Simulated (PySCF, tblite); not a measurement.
# CHN: fragmentation of the cation, part 2 of 3

tblite 0.8.0 and PySCF 2.14.0. Atoms count from 0.

### Step 12. Single point (CHN): wB97X-D3(BJ)/def2-TZVP

Geometry: PBE0-D3(BJ)/def2-SVP, that of another charge or spin state.

Job settings and geometry (Å):

```
{"job": {"kind": "sp", "xc": "wB97X", "basis": "def2-TZVP", "d3": "d3bj", "grid": 2}, "charge": 0, "multiplicity": 1}
C     -0.019465    -0.004756    -0.015939
N      1.191433     0.031268    -0.045658
H     -1.126729    -0.037505     0.011173
```

Standard output:

```text
coarse grid: 2768 points
cycle   1  E = -93.4297397663  dE = -4.365e-02  |g| = 4.456e-01  |ddm| = 1.336e+00
cycle   2  E = -93.3604861546  dE =  6.925e-02  |g| = 7.759e-01  |ddm| = 5.457e-01
cycle   3  E = -93.4854150863  dE = -1.249e-01  |g| = 4.050e-02  |ddm| = 3.203e-01
cycle   4  E = -93.4858305051  dE = -4.154e-04  |g| = 7.831e-03  |ddm| = 3.535e-02
cycle   5  E = -93.4858571247  dE = -2.662e-05  |g| = 1.904e-03  |ddm| = 1.182e-02
cycle   6  E = -93.4858586963  dE = -1.572e-06  |g| = 6.027e-04  |ddm| = 2.962e-03
final grid: 27576 points
cycle   7  E = -93.4797396706  dE = -9.508e-06  |g| = 9.159e-04  |ddm| = 1.471e-02
cycle   8  E = -93.4797397978  dE = -1.272e-07  |g| = 6.895e-04  |ddm| = 1.148e-03
cycle   9  E = -93.4797398678  dE = -7.001e-08  |g| = 4.053e-04  |ddm| = 4.627e-04
cycle  10  E = -93.4797399037  dE = -3.591e-08  |g| = 4.509e-05  |ddm| = 2.092e-04
cycle  11  E = -93.4797399044  dE = -7.442e-10  |g| = 1.145e-05  |ddm| = 5.246e-05
converged SCF energy = -93.4797399044
```

Wall time 0.49 s (1 thread of Arm Neoverse V1, shared host).

### Step 13. Single point (CHN+ (doublet), C#[N+]): wB97X-D3(BJ)/def2-TZVP

Geometry: PBE0-D3(BJ)/def2-SVP.

Job settings and geometry (Å):

```
{"job": {"kind": "sp", "xc": "wB97X", "basis": "def2-TZVP", "d3": "d3bj", "grid": 2}, "charge": 1, "multiplicity": 2}
C     -0.019465    -0.004756    -0.015939
N      1.191433     0.031268    -0.045658
H     -1.126729    -0.037505     0.011173
```

Standard output:

```text
final grid: 27576 points
cycle   1  E = -92.9811691095  dE = -4.240e-02  |g| = 1.782e-01  |ddm| = 3.209e-01
cycle   2  E = -92.9811342896  dE =  3.482e-05  |g| = 1.688e-01  |ddm| = 1.859e-01
cycle   3  E = -92.9926212614  dE = -1.149e-02  |g| = 2.955e-02  |ddm| = 8.852e-02
cycle   4  E = -92.9929922325  dE = -3.710e-04  |g| = 2.515e-03  |ddm| = 1.796e-02
cycle   5  E = -92.9930035021  dE = -1.127e-05  |g| = 1.063e-03  |ddm| = 6.154e-03
cycle   6  E = -92.9930075552  dE = -4.053e-06  |g| = 5.158e-04  |ddm| = 2.315e-03
cycle   7  E = -92.9930087265  dE = -1.171e-06  |g| = 2.278e-04  |ddm| = 1.472e-03
cycle   8  E = -92.9930089597  dE = -2.332e-07  |g| = 1.020e-04  |ddm| = 6.726e-04
cycle   9  E = -92.9930090117  dE = -5.197e-08  |g| = 3.095e-05  |ddm| = 3.643e-04
cycle  10  E = -92.9930090153  dE = -3.648e-09  |g| = 5.852e-06  |ddm| = 1.012e-04
converged SCF energy = -92.9930090153
```

Run time: 1 s. Hardware: 1 thread of Arm Neoverse V1, shared host.

### Step 14. Optimising the geometry with GFN2-xTB

This step treats CN+, `[C+]#N`.

Job settings and geometry (Å):

```
{"job": {"kind": "relax", "xc": "GFN2-xTB", "basis": "xTB"}, "charge": 1, "multiplicity": 1}
C     -0.001000    -0.008400    -0.013300
N      1.125500     0.031700    -0.045300
```

Standard output:

```text
step      E/eV     max force
  0    -115.71634    3.562
  1    -115.23556   15.182
  2    -115.76050    0.943
  3    -115.76334    0.231
  4    -115.76352    0.005
```

The steps of the relaxation: (the energy doesn't fall at every step)

```
step  energy from step 0 (eV)  largest force (eV/Å)
   0                   0.0000                3.5617
   1                   0.4808               15.1817
   2                  -0.0442                0.9430
   3                  -0.0470                0.2312
   4                  -0.0472                0.0050
```

The bond:

```
 bond  before (Å)  after (Å)  change (Å)
C0–N1       1.128      1.102      -0.026
```

The end geometry stands in the next job.

### Step 15. Infrared spectrum with GFN2-xTB

Job settings and geometry (Å):

```
{"job": {"kind": "ir", "xc": "GFN2-xTB", "basis": "xTB"}, "charge": 1, "multiplicity": 1}
C      0.011827    -0.007903    -0.013698
N      1.112655     0.031256    -0.044888
```

Standard output:

```text
mode    cm-1     km/mol
  1    2527.9     25.89
ZPE 15.120  H(298)-E 23.797  G(298)-E -34.580 kJ/mol  S 195.80 J/(mol K)
```

Which atoms move in the most intense modes:

```
cm⁻¹  km/mol             atoms
2528    25.9  C0 54 %, N1 46 %
```

### Step 16. Optimising the geometry at PBE0-D3(BJ)/def2-SVP

This step treats CN+, `[C+]#N`.

Job settings and geometry (Å):

```
{"job": {"xc": "PBE0", "basis": "def2-SVP", "d3": "d3bj", "grid": 1, "kind": "geom"}, "charge": 1, "multiplicity": 1}
C      0.011827    -0.007903    -0.013698
N      1.112655     0.031256    -0.044888
```

Standard output:

```text
step   0  E = -91.95324379  max force = 0.205603
step   1  E = -91.96647614  max force = 0.010170
step   2  E = -91.96651775  max force = 0.002262
step   3  E = -91.96651975  max force = 0.000035
optimisation converged
```

Wall time 0.64 s (1 thread of Arm Neoverse V1, shared host).

Relaxation path:

```
step  energy from step 0 (eV)  largest force component (eV/Å)
   0                   0.0000                         10.5725
   1                  -0.3601                          0.5230
   2                  -0.3612                          0.1163
   3                  -0.3613                          0.0018
```

The bond:

```
 bond  before (Å)  after (Å)  change (Å)
C0–N1       1.102      1.176      +0.074
```

The end geometry stands in the next job.

```
                         at the end point           value
  point group (found at 0.08 Å tolerance)           Cinfv
rotational constants (GHz, main isotopes)  56.518, 56.518
```

### Step 17. Harmonic vibrations (CN+): PBE0-D3(BJ)/def2-SVP

Job settings and geometry (Å):

```
{"job": {"xc": "PBE0", "basis": "def2-SVP", "d3": "d3bj", "grid": 2, "kind": "hessian"}, "charge": 1, "multiplicity": 1}
C     -0.025132    -0.009352    -0.012528
N      1.149960     0.032700    -0.046064
```

Standard output:

```text
coarse grid: 2152 points
cycle   1  E = -91.8453934365  dE =  7.619e-01  |g| = 5.748e-01  |ddm| = 1.774e+00
cycle   2  E = -90.3177557810  dE =  1.528e+00  |g| = 2.475e+00  |ddm| = 2.019e+00
cycle   3  E = -91.9477961960  dE = -1.630e+00  |g| = 1.797e-01  |ddm| = 1.703e+00
cycle   4  E = -91.9550632139  dE = -7.267e-03  |g| = 2.669e-02  |ddm| = 1.484e-01
cycle   5  E = -91.9551999744  dE = -1.368e-04  |g| = 8.775e-03  |ddm| = 1.735e-02
cycle   6  E = -91.9552159701  dE = -1.600e-05  |g| = 2.676e-03  |ddm| = 3.576e-03
cycle   7  E = -91.9552175538  dE = -1.584e-06  |g| = 5.919e-04  |ddm| = 1.287e-03
final grid: 22200 points
cycle   8  E = -91.9665288402  dE = -2.734e-06  |g| = 1.339e-03  |ddm| = 5.214e-03
cycle   9  E = -91.9665273361  dE =  1.504e-06  |g| = 2.999e-03  |ddm| = 2.556e-03
cycle  10  E = -91.9665283084  dE = -9.723e-07  |g| = 2.103e-03  |ddm| = 3.046e-03
cycle  11  E = -91.9665293161  dE = -1.008e-06  |g| = 8.654e-05  |ddm| = 1.299e-03
cycle  12  E = -91.9665293206  dE = -4.512e-09  |g| = 1.818e-05  |ddm| = 1.711e-04
cycle  13  E = -91.9665293223  dE = -1.646e-09  |g| = 1.061e-05  |ddm| = 1.422e-04
cycle  14  E = -91.9665293236  dE = -1.381e-09  |g| = 3.390e-06  |ddm| = 2.668e-04
cycle  15  E = -91.9665293237  dE = -2.262e-11  |g| = 5.153e-07  |ddm| = 3.622e-05
converged SCF energy = -91.9665293237

mode    cm-1
  1    2151.9
ZPE 12.871  H(298)-E 21.548  G(298)-E -37.153 kJ/mol  S 196.88 J/(mol K)
```

Run time: 1.3 s. Hardware: 1 thread of Arm Neoverse V1, shared host.

Zero-point energy 12.87 kJ/mol (xTB gave 15.12).

### Step 18. Single point (CN+): wB97X-D3(BJ)/def2-TZVP

Geometry: PBE0-D3(BJ)/def2-SVP.

Job settings and geometry (Å):

```
{"job": {"kind": "sp", "xc": "wB97X", "basis": "def2-TZVP", "d3": "d3bj", "grid": 2}, "charge": 1, "multiplicity": 1}
C     -0.025132    -0.009352    -0.012528
N      1.149960     0.032700    -0.046064
```

Standard output:

```text
coarse grid: 2152 points
cycle   1  E = -92.1028652015  dE =  6.857e-01  |g| = 5.808e-01  |ddm| = 1.248e+00
cycle   2  E = -91.9108314549  dE =  1.920e-01  |g| = 1.213e+00  |ddm| = 8.392e-01
cycle   3  E = -92.2003107464  dE = -2.895e-01  |g| = 2.466e-01  |ddm| = 5.897e-01
cycle   4  E = -92.2112781917  dE = -1.097e-02  |g| = 2.183e-02  |ddm| = 1.159e-01
cycle   5  E = -92.2114624703  dE = -1.843e-04  |g| = 5.226e-03  |ddm| = 2.840e-02
cycle   6  E = -92.2114927592  dE = -3.029e-05  |g| = 2.985e-03  |ddm| = 9.538e-03
cycle   7  E = -92.2115043786  dE = -1.162e-05  |g| = 8.105e-04  |ddm| = 7.407e-03
cycle   8  E = -92.2115051354  dE = -7.567e-07  |g| = 7.667e-05  |ddm| = 2.268e-03
final grid: 22200 points
cycle   9  E = -92.2055466819  dE = -7.793e-06  |g| = 1.605e-03  |ddm| = 9.597e-03
cycle  10  E = -92.2055449144  dE =  1.767e-06  |g| = 3.417e-03  |ddm| = 2.055e-03
cycle  11  E = -92.2055473321  dE = -2.418e-06  |g| = 4.555e-04  |ddm| = 1.647e-03
cycle  12  E = -92.2055474225  dE = -9.031e-08  |g| = 1.423e-04  |ddm| = 3.988e-04
cycle  13  E = -92.2055474447  dE = -2.223e-08  |g| = 3.525e-05  |ddm| = 2.873e-04
cycle  14  E = -92.2055474472  dE = -2.491e-09  |g| = 8.158e-06  |ddm| = 1.297e-04
converged SCF energy = -92.2055474472
```

It took 0.41 s on 1 thread of Arm Neoverse V1, shared host.

### Step 19. Fragmentation of the cation: wB97X-D3(BJ)/def2-TZVP

This step combines the energies above: geometries from PBE0-D3(BJ)/def2-SVP, zero-point and thermal terms from PBE0-D3(BJ)/def2-SVP.

Job settings and geometry (Å):

```
{"job": {"kind": "ms", "cap": 8, "geom": {"xc": "PBE0", "basis": "def2-SVP", "d3": "d3bj", "grid": 1}, "hess": 1, "level": {"xc": "wB97X", "basis": "def2-TZVP", "d3": "d3bj"}}, "charge": 0, "multiplicity": 1}
C     -0.017268    -0.002243    -0.008052
N      1.136236     0.023059    -0.022237
H     -1.096317    -0.025846     0.005178
```

Output (the driver's rows laid out field by field):

```text
fragmentation thresholds of the radical cation, wB97X-D3(BJ)/def2-TZVP // PBE0-D3(BJ)/def2-SVP

row 1
  mz                      26
  route                   bond cut
  ion                     formula CN, charge 1, multiplicity 1, smiles [C+]#N, kept yes, pieces 1, point_group Cinfv
  lost                    formula H, charge 0, multiplicity 2, smiles [H], kept yes, pieces 1
  threshold_ev            20.8795
  electronic_ev           21.1963
  enthalpy                2020.31
```

Wall time 15 s (1 thread of Arm Neoverse V1, shared host).

Some single points behind these values are not shown above.

From this job:

```
            quantity     value
 vertical ionisation  13.66 eV
adiabatic ionisation  13.45 eV
```

Thresholds above the neutral molecule, for the routes that were computed (an m/z can be reached lower by another route):

```
m/z     ion  lost     route     eV
 26  [C+]#N   [H]  bond cut  20.88
```

### Step 20. Single point (CHN): TPSSh/jun-cc-pV(T+d)Z

Geometry: PBE0-D3(BJ)/def2-SVP.

Job settings and geometry (Å):

```
{"job": {"kind": "sp", "xc": "TPSSh", "basis": "jun-cc-pV(T+d)Z", "grid": 3, "scf": {"guess": "huckel"}}, "charge": 0, "multiplicity": 1}
C     -0.017268    -0.002243    -0.008052
N      1.136236     0.023059    -0.022237
H     -1.096317    -0.025846     0.005178
```

Standard output:

```text
final grid: 37832 points
cycle   1  E = -90.8966100755  dE =  1.436e+00  |g| = 3.354e+00  |ddm| = 2.375e+00
cycle   2  E = -86.2775207651  dE =  4.619e+00  |g| = 4.305e+00  |ddm| = 7.175e+00
cycle   3  E = -93.2395638037  dE = -6.962e+00  |g| = 9.172e-01  |ddm| = 6.900e+00
cycle   4  E = -93.4027408828  dE = -1.632e-01  |g| = 4.981e-01  |ddm| = 7.317e-01
cycle   5  E = -93.4606408636  dE = -5.790e-02  |g| = 4.788e-02  |ddm| = 2.566e-01
cycle   6  E = -93.4611446692  dE = -5.038e-04  |g| = 5.442e-03  |ddm| = 3.962e-02
cycle   7  E = -93.4611498440  dE = -5.175e-06  |g| = 2.160e-03  |ddm| = 4.862e-03
cycle   8  E = -93.4611509977  dE = -1.154e-06  |g| = 3.335e-04  |ddm| = 8.447e-04
cycle   9  E = -93.4611510189  dE = -2.117e-08  |g| = 1.178e-04  |ddm| = 1.559e-04
cycle  10  E = -93.4611510223  dE = -3.364e-09  |g| = 1.409e-06  |ddm| = 4.844e-05
converged SCF energy = -93.4611510223
```

Run time: 2.2 s. Hardware: 1 thread of Arm Neoverse V1, shared host.

### Step 21. Single point (CHN+ (doublet)): TPSSh/jun-cc-pV(T+d)Z

Geometry: PBE0-D3(BJ)/def2-SVP, that of another charge or spin state.

Job settings and geometry (Å):

```
{"job": {"kind": "sp", "xc": "TPSSh", "basis": "jun-cc-pV(T+d)Z", "grid": 3, "scf": {"guess": "huckel"}}, "charge": 1, "multiplicity": 2}
C     -0.017268    -0.002243    -0.008052
N      1.136236     0.023059    -0.022237
H     -1.096317    -0.025846     0.005178
```

Standard output:

```text
final grid: 37832 points
cycle   1  E = -90.5327602220  dE =  1.119e+00  |g| = 2.323e+00  |ddm| = 1.598e+00
cycle   2  E = -86.4983655254  dE =  4.034e+00  |g| = 3.242e+00  |ddm| = 2.272e+00
cycle   3  E = -92.7919766508  dE = -6.294e+00  |g| = 5.572e-01  |ddm| = 1.811e+00
cycle   4  E = -92.9179384116  dE = -1.260e-01  |g| = 2.742e-01  |ddm| = 4.084e-01
cycle   5  E = -92.9506166282  dE = -3.268e-02  |g| = 3.624e-02  |ddm| = 1.160e-01
cycle   6  E = -92.9512493961  dE = -6.328e-04  |g| = 8.243e-03  |ddm| = 1.932e-02
cycle   7  E = -92.9512995450  dE = -5.015e-05  |g| = 1.866e-03  |ddm| = 6.611e-03
cycle   8  E = -92.9513105083  dE = -1.096e-05  |g| = 9.617e-04  |ddm| = 3.800e-03
cycle   9  E = -92.9513145193  dE = -4.011e-06  |g| = 2.758e-04  |ddm| = 3.249e-03
cycle  10  E = -92.9513147894  dE = -2.700e-07  |g| = 1.246e-04  |ddm| = 8.797e-04
cycle  11  E = -92.9513148337  dE = -4.430e-08  |g| = 8.100e-05  |ddm| = 3.670e-04
cycle  12  E = -92.9513148552  dE = -2.151e-08  |g| = 8.133e-05  |ddm| = 1.907e-04
cycle  13  E = -92.9513147583  dE =  9.683e-08  |g| = 3.047e-05  |ddm| = 1.261e-03
cycle  14  E = -92.9513147468  dE =  1.150e-08  |g| = 5.450e-06  |ddm| = 5.653e-04
cycle  15  E = -92.9513147468  dE =  6.813e-11  |g| = 6.774e-07  |ddm| = 5.098e-05
converged SCF energy = -92.9513147468
```

Run time: 5.7 s. Hardware: 1 thread of Arm Neoverse V1, shared host.

### Step 22. Single point (CHN): TPSSh/jun-cc-pV(T+d)Z

Geometry: PBE0-D3(BJ)/def2-SVP, that of another charge or spin state.

Job settings and geometry (Å):

```
{"job": {"kind": "sp", "xc": "TPSSh", "basis": "jun-cc-pV(T+d)Z", "grid": 3, "scf": {"guess": "huckel"}}, "charge": 0, "multiplicity": 1}
C     -0.019465    -0.004756    -0.015939
N      1.191433     0.031268    -0.045658
H     -1.126729    -0.037505     0.011173
```

Standard output:

```text
final grid: 37832 points
cycle   1  E = -90.0565128677  dE =  2.304e+00  |g| = 3.707e+00  |ddm| = 2.491e+00
cycle   2  E = -85.0743295608  dE =  4.982e+00  |g| = 4.769e+00  |ddm| = 3.815e+00
cycle   3  E = -93.3571603644  dE = -8.283e+00  |g| = 6.221e-01  |ddm| = 3.099e+00
cycle   4  E = -93.4191127975  dE = -6.195e-02  |g| = 3.689e-01  |ddm| = 5.861e-01
cycle   5  E = -93.4519952148  dE = -3.288e-02  |g| = 6.646e-02  |ddm| = 2.166e-01
cycle   6  E = -93.4528359566  dE = -8.407e-04  |g| = 1.481e-02  |ddm| = 3.180e-02
cycle   7  E = -93.4528854671  dE = -4.951e-05  |g| = 1.892e-03  |ddm| = 6.986e-03
cycle   8  E = -93.4528862610  dE = -7.939e-07  |g| = 8.146e-05  |ddm| = 9.145e-04
cycle   9  E = -93.4528862625  dE = -1.461e-09  |g| = 4.443e-05  |ddm| = 7.423e-05
converged SCF energy = -93.4528862625
```

Run time: 2 s. Hardware: 1 thread of Arm Neoverse V1, shared host.

(Continued in part 3 of 3.)
